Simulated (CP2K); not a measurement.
**SiF4 (silicon tetrafluoride): HF/STO-3G**

What is the vertical electron affinity of SiF4 (silicon tetrafluoride) at HF/STO-3G? 

The results are computed with CP2K 2026.2.

2 further runs of the same task are left out: 2 that didn't finish.

**What is known from experiment.**

The values below come from reference works and describe gaseous, tetrahedral SiF₄. The standard enthalpy of formation from the elements is −1615.0 ± 0.8 kJ/mol [1], and a second compilation gives −1614.95 ± 0.85 kJ/mol at 298.15 K [3], which is the same figure before rounding. An older value of −370 kcal/mol at 298.15 K [2] is less negative by some 16 kcal/mol, far outside those uncertainties, and is best set aside. For the Si–F bond length, 155.5 pm [7] stands beside an average of 1.561 ± 0.003 Å [8]. The usual value is close to 1.55 Å, which favours the shorter length and makes the longer one doubtful at the level of its stated uncertainty. The symmetric stretch ν₁ (A₁) is put at 800.8 cm⁻¹ [5] and 800 cm⁻¹ [6], and the antisymmetric stretch ν₃ (F₂) at 1029.6 [5], 1031 [4] and 1031.8 cm⁻¹ [6]. Of the bends, ν₂ (E) is given as 264.2 [5] and 268 cm⁻¹ [6], and ν₄ (F₂) as 388.7 [5], 389.4 [6] and 391 cm⁻¹ [4]. The widest disagreement among these frequencies is thus the 4 cm⁻¹ in ν₂, a mode that is forbidden in the infrared.

Photoelectron spectroscopy of the gas gives a Si 2p binding energy of 111.5 eV [9]. In soft X-ray absorption, Rydberg series converge to limits at 110.8 and 111.4 eV [11]; their separation of 0.6 eV matches the familiar spin–orbit splitting of Si 2p, so that they probably mark the 2p₃/₂ and 2p₁/₂ thresholds. Whether the photoelectron value is read as the 2p₃/₂ line or as the statistically weighted mean of the doublet, it lies about half an electronvolt or more above the corresponding energy from the series limits. It is the better guide to the absolute energy, because a series limit depends on the assignment and extrapolation of the series, whereas the splitting is less affected. The average dipole polarizability of the ground state is 5.45 × 10⁻²⁴ cm³ [10]. This is well above the purely electronic polarizability, roughly 3.3 × 10⁻²⁴ cm³, and the excess probably reflects the vibrational contribution of the strongly polar F₂ modes. A calculation with fixed nuclei omits that contribution and would fall far below the tabulated value.

Sources

[1] a printed reference work, on standard thermodynamic data of inorganic substances
[2] a printed reference work, on heats and free energies of formation of inorganic compounds
[3] a printed reference work, on standard thermochemical values of elements and compounds
[4] a printed reference work, on vibrational frequencies and rotational constants of small molecules
[5] a printed reference work, on vibrational frequencies of tetrahedral halogeno compounds
[6] a printed reference work, on vibrational frequencies of small polyatomic molecules
[7] a printed reference work, on bonding and geometry of period 3 fluorides
[8] a printed reference work, on bond lengths and angles of inorganic molecules
[9] a printed reference work, on core-level binding energies from photoelectron spectroscopy
[10] a printed reference work, on average electric dipole polarizabilities of molecules
[11] a printed reference work, on synchrotron absorption and photoionization spectroscopy of molecules

The runs below aren't set against these values.

**1. The system as given**

SiF4: 5 atoms, total charge 0, spin state singlet. As SMILES, `F[Si](F)(F)F`. The shape is that of a PBE0-D4/def2-TZVP optimisation.

Bond lengths: F1–Si2 1.562 Å, Si2–F3 1.562 Å, Si2–F4 1.562 Å, Si2–F5 1.562 Å. Angles: F1–Si2–F3 109.5°, F1–Si2–F4 109.5°, F1–Si2–F5 109.5°, F3–Si2–F4 109.5°, F3–Si2–F5 109.5°, F4–Si2–F5 109.5°.

**2. A single-point energy at HF/STO-3G**

File molecule.inp:

```
&GLOBAL
   PROJECT_NAME molecule
   RUN_TYPE ENERGY
   PRINT_LEVEL MEDIUM
&END

&FORCE_EVAL
   METHOD Quickstep
   &DFT
      BASIS_SET_FILE_NAME ./sto_3g.basis
      POTENTIAL_FILE_NAME POTENTIAL
      &QS
         METHOD GAPW
         EPS_DEFAULT 1.0E-10
      &END
      &MGRID
         CUTOFF 280
         REL_CUTOFF 50
         NGRIDS 4
      &END
      ! no periodic images
      &POISSON
         PERIODIC NONE
         POISSON_SOLVER WAVELET
      &END
      &SCF
         SCF_GUESS ATOMIC
         EPS_SCF 1.0E-07
         MAX_SCF 100
         ADDED_MOS 10
         &DIAGONALIZATION
            ALGORITHM STANDARD
         &END
         &MIXING
            METHOD DIRECT_P_MIXING
            ALPHA 0.4
         &END
      &END
      ! exchange and correlation
      &XC
         &XC_FUNCTIONAL NONE
         &END
         ! exact exchange
         &HF
            FRACTION 1
            &SCREENING
               EPS_SCHWARZ 1.0E-10
            &END
            &MEMORY
               MAX_MEMORY 1050
            &END
         &END
      &END
      &PRINT
         &MOMENTS
            PERIODIC F
            REFERENCE COM
            MAX_MOMENT 1
         &END
         &MO ON
            ENERGIES T
            OCCUPATION_NUMBERS T
            NDIGITS 6
            &EACH
               QS_SCF 0
            &END
            ADD_LAST NUMERIC
         &END
         &LOWDIN ON
         &END
         &HIRSHFELD OFF
         &END
         &MO_MOLDEN ON
            NDIGITS 8
         &END
      &END
   &END
   ! atoms, cell and kinds
   &SUBSYS
      &CELL
         ABC 12.5 12.5 12.5
         PERIODIC NONE
      &END
      &COORD
         F      0.143200    -0.791930     1.338460
         Si     0.000000     0.000000     0.000000
         F     -1.047100     1.144420     0.181750
         F     -0.477230    -0.967810    -1.129040
         F      1.381130     0.615320    -0.391170
      &END
      &TOPOLOGY
         &CENTER_COORDINATES
         &END
      &END
      &KIND F
         BASIS_SET STO-3G
         POTENTIAL ALL
         LEBEDEV_GRID 194
         RADIAL_GRID 100
      &END
      &KIND Si
         BASIS_SET STO-3G
         POTENTIAL ALL
         LEBEDEV_GRID 194
         RADIAL_GRID 100
      &END
   &END
&END
```

Command:

```sh
$ OMP_NUM_THREADS=1 cp2k.psmp -i molecule.inp -o molecule.out
```

Output:

```text
CP2K| version string:                                       CP2K version 2026.2
[...]
 GLOBAL| Method name                                                        CP2K
[...]
 GLOBAL| Run type                                                         ENERGY
[...]
 *** WARNING in qs_environment.F:2210 :: More added MOs requested than     ***
 *** available. The full set of unoccupied MOs will be used. Use           ***
 *** 'ADDED_MOS -1' to always use all available MOs and to get rid of this ***
[...]
 DFT| Spin restricted Kohn-Sham (RKS) calculation                            RKS
 DFT| Multiplicity                                                             1
[...]
 DFT| Charge                                                                   0
[...]
 QS| Method:                                                                GAPW
[...]
 QS| Density cutoff [a.u.]:                                                140.0
[...]
 QS| Relative density cutoff [a.u.]:                                        25.0
[...]
                             - Atoms:                                          5
[...]
                             - Spherical basis functions:                     29
[...]
 Number of electrons:                                                         50
[...]
     1 P_Mix/Diag. 0.40E+00    1.4     1.60290253      -677.5396343320 -6.78E+02
[...]
    15 DIIS/Diag.  0.17E-08    0.7     1.5380E-09      -677.8474745176  5.68E-13
  *** SCF run converged in    15 steps ***
[...]
  Overlap energy of the core charge distribution:               0.00000032181449
  Self energy of the core charge distribution:               -543.91396598392032
  Core Hamiltonian energy:                                   -170.13211435577244
  Hartree energy:                                              69.70130140370473
  Exchange-correlation energy:                                  0.00000000000000
  Hartree-Fock Exchange energy:                               -61.95109419873422
[...]
                     Mulliken Population Analysis
 #  Atom  Element  Kind  Atomic population                           Net charge
       1     F        1          9.357105                             -0.357105
       2     Si       2         12.571582                              1.428418
       3     F        1          9.357104                             -0.357104
       4     F        1          9.357105                             -0.357105
       5     F        1          9.357103                             -0.357103
 # Total charge                             50.000000                  0.000000
[...]
  Dipole moment [Debye]
    X=  0.1092046E-05 Y=  0.2933240E-05 Z= -0.7094778E-06  Total=      0.0000032
 ENERGY| Total FORCE_EVAL ( QS ) energy [hartree]           -677.847474517643946
[...]
```

Wall time 12 s (1 thread of Arm Neoverse V2, shared host); peak memory 0.72 GiB.

**3. The doublet anion, same level**

File mol.inp:

```
&GLOBAL
  PROJECT mol
  RUN_TYPE ENERGY
  PRINT_LEVEL MEDIUM
&END GLOBAL

&FORCE_EVAL
  METHOD QS
  &DFT
    BASIS_SET_FILE_NAME ./sto_3g.basis
    POTENTIAL_FILE_NAME POTENTIAL
    CHARGE -1
    MULTIPLICITY 2
    UKS T
    &QS
      METHOD GAPW
      EPS_DEFAULT 1.0E-10
    &END QS
    &MGRID
      CUTOFF 280
      REL_CUTOFF 50
      NGRIDS 4
    &END MGRID
    &POISSON
      PERIODIC NONE
      POISSON_SOLVER WAVELET
    &END POISSON
    ! SCF settings
    &SCF
      SCF_GUESS ATOMIC
      EPS_SCF 1.0E-07
      MAX_SCF 80
      ADDED_MOS 10
      &DIAGONALIZATION
        ALGORITHM STANDARD
      &END DIAGONALIZATION
      &MIXING
        METHOD DIRECT_P_MIXING
        ALPHA 0.4
      &END MIXING
    &END SCF
    &XC
      &XC_FUNCTIONAL NONE
      &END XC_FUNCTIONAL
      &HF
        FRACTION 1
        &SCREENING
          EPS_SCHWARZ 1.0E-10
        &END SCREENING
        &MEMORY
          MAX_MEMORY 1050
        &END MEMORY
      &END HF
    &END XC
    &PRINT
      &MOMENTS
        PERIODIC F
        REFERENCE COM
        MAX_MOMENT 1
      &END MOMENTS
      &MO ON
        ENERGIES T
        OCCUPATION_NUMBERS T
        NDIGITS 6
        &EACH
          QS_SCF 0
        &END EACH
        ADD_LAST NUMERIC
      &END MO
      &LOWDIN ON
      &END LOWDIN
      &HIRSHFELD OFF
      &END HIRSHFELD
    &END PRINT
  &END DFT
  &SUBSYS
    &CELL
      ABC 12.5 12.5 12.5
      PERIODIC NONE
    &END CELL
    &COORD
      F      6.226185     5.369765     7.483750
      Si     6.082985     6.161695     6.145290
      F      5.035885     7.306115     6.327040
      F      5.605755     5.193885     5.016250
      F      7.464115     6.777015     5.754120
    &END COORD
    &KIND F
      BASIS_SET STO-3G
      POTENTIAL ALL
      LEBEDEV_GRID 194
      RADIAL_GRID 100
    &END KIND
    &KIND Si
      BASIS_SET STO-3G
      POTENTIAL ALL
      LEBEDEV_GRID 194
      RADIAL_GRID 100
    &END KIND
  &END SUBSYS
&END FORCE_EVAL
```

Command:

```sh
$ OMP_NUM_THREADS=1 cp2k.psmp mol.inp > mol.out
```

Output, cut to the lines that bear on the results:

```text
CP2K| version string:                                       CP2K version 2026.2
[...]
 GLOBAL| Method name                                                        CP2K
[...]
 GLOBAL| Run type                                                         ENERGY
[...]
 DFT| Spin unrestricted (spin-polarized) Kohn-Sham calculation               UKS
 DFT| Multiplicity                                                             2
[...]
 DFT| Charge                                                                  -1
[...]
 QS| Method:                                                                GAPW
[...]
 QS| Density cutoff [a.u.]:                                                140.0
[...]
 QS| Relative density cutoff [a.u.]:                                        25.0
[...]
                             - Atoms:                                          5
[...]
                             - Spherical basis functions:                     29
[...]
 Number of electrons:                                                         26
[...]
     1 P_Mix/Diag. 0.40E+00    1.4     0.79729123      -685.3692064742 -6.85E+02
[...]
    15 DIIS/Diag.  0.97E-07    0.9     0.00000008      -677.4120967145 -9.09E-13
  *** SCF run converged in    15 steps ***
[...]
  Overlap energy of the core charge distribution:               0.00000032181449
  Self energy of the core charge distribution:               -543.91396598392032
  Core Hamiltonian energy:                                   -167.23201947131321
  Hartree energy:                                              67.88827815688320
  Exchange-correlation energy:                                  0.00000000000000
  Hartree-Fock Exchange energy:                               -62.69038978206767
[...]
  Ideal and single determinant S**2 :                    0.750000       0.765621
[...]
                     Mulliken Population Analysis
 #  Atom  Element  Kind  Atomic population (alpha,beta) Net charge  Spin moment
       1     F        1         4.817783     4.670592    -0.488374     0.147191
       2     Si       2         6.728857     6.317646     0.953498     0.411211
[...]
  Dipole moment [Debye]
    X= -0.3604979E-04 Y= -0.9576923E-04 Z=  0.2315364E-04  Total=      0.0001049
 ENERGY| Total FORCE_EVAL ( QS ) energy [hartree]           -677.412096714491668
[...]
```

It took 15 s on 1 thread of Arm Neoverse V2, shared host; peak memory 0.77 GiB.

**4. Results**

Level: HF/STO-3G.

```
                                         quantity          value
                       singlet SiF4: total energy  -677.84747 Eh
                      singlet SiF4: dipole moment         0.00 D
                        singlet SiF4: HOMO energy      -12.04 eV
                        singlet SiF4: LUMO energy       12.12 eV
                      singlet SiF4: HOMO–LUMO gap       24.16 eV
                      doublet anion: total energy  -677.41210 Eh
doublet anion: HOMO energy (highest over α and β)       11.59 eV
 doublet anion: LUMO energy (lowest over α and β)       23.15 eV
                              doublet anion: ⟨S²⟩          0.766
vertical electron affinity (to the doublet anion)     -11.847 eV
```

What this shows: The anion lies 11.85 eV (273 kcal/mol) above the neutral: the electron isn't bound at this level, and such a value depends on the basis. Without diffuse functions anions come out too high. Hartree–Fock misses the correlation that binds many anions. In a minimal basis such a difference can be off by several eV, whatever the method. The HOMO (doublet anion) lies at positive energy, 11.59 eV: the electron is unbound at this level or held by a compact basis; values depend on the basis.
